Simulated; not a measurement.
# KI: two normal modes frozen in

Method: DFT PBE, scalar-relativistic, plane waves, PAW.

## 1. Starting point

Symmetry: Fm-3m, No. 225, cubic system. The conventional cell has a = 7.049 Å, b = 7.049 Å, c = 7.049 Å, α = 90.00°, β = 90.00°, γ = 90.00°. K (site symmetry m-3m) is surrounded by 6 I at 3.52 Å. Around I (site symmetry m-3m) lie 6 K at 3.52 Å.

Coordinates:

```cif
data_structure
_symmetry_space_group_name_H-M 'P 1'
_symmetry_Int_Tables_number 1
_cell_length_a 4.9845
_cell_length_b 4.9845
_cell_length_c 4.9845
_cell_angle_alpha 60.000
_cell_angle_beta 60.000
_cell_angle_gamma 60.000
_cell_volume 87.57
loop_
_atom_site_label
_atom_site_type_symbol
_atom_site_fract_x
_atom_site_fract_y
_atom_site_fract_z
_atom_site_occupancy
K1 K 0.00000 0.00000 0.00000 1
I1 I 0.50000 0.50000 0.50000 1
```

The structure comes from the Crystallography Open Database.

## 6. The grid

The energy is mapped over two normal modes frozen in (zone-centre modes of the cell shown).

First coordinate, amplitude of mode 5 (89 cm⁻¹), largest displacement: 11 values from −0.638 Å. Second coordinate, amplitude of mode 6 (89 cm⁻¹), largest displacement: 11 values from −0.638 Å.

Nothing else is relaxed (the cell and all other modes fixed). Energies count from the relaxed high-symmetry cell. Points are written as (first, second).

Displacement patterns for an amplitude of 1 (Å):

| atom | x1 | y1 | z1 | x2 | y2 | z2 |
| --- | --- | --- | --- | --- | --- | --- |
| K1 | 0.000 | 1.000 | 0.000 | 0.000 | 0.000 | 1.000 |
| I2 | 0.000 | -0.308 | 0.000 | 0.000 | 0.000 | -0.308 |

(The set-up runs are not shown.)

## 7. Point (−0.383 Å, −0.128 Å)

input.yaml reads:

```yaml
crystal:
  lattice:
    - [0.0, 3.5873258652, 3.5873258652]
    - [3.5873258652, 0.0, 3.5873258652]
    - [3.5873258652, 3.5873258652, 0.0]
  atoms:
    - { symbol: K, position: [-0.0711393416, 0.0355696708, -0.0355696708] }
    - { symbol: I, position: [0.5219174889, 0.4890412555, 0.5109587445] }
basis:
  ecutwfc: 420
kpoints:
  mp_grid: { grid: [6, 6, 6] }
hamiltonian:
  xc: pbe
scf:
  occupations: { method: gaussian, width: 0.05 }
output:
  forces: true
  stress: true
  eigenvalues: true
```

On the command line:

```sh
dft run input.yaml --threads 1 --pin off --max-ram 2048MiB --backend cpu --events-out ev --progress --plain --runs-dir out
```

What time and memory should one allow on 1 thread of Intel Xeon 6975P-C (Granite Rapids), shared host?

About 4.4 s, with a peak of 0.45 GiB.
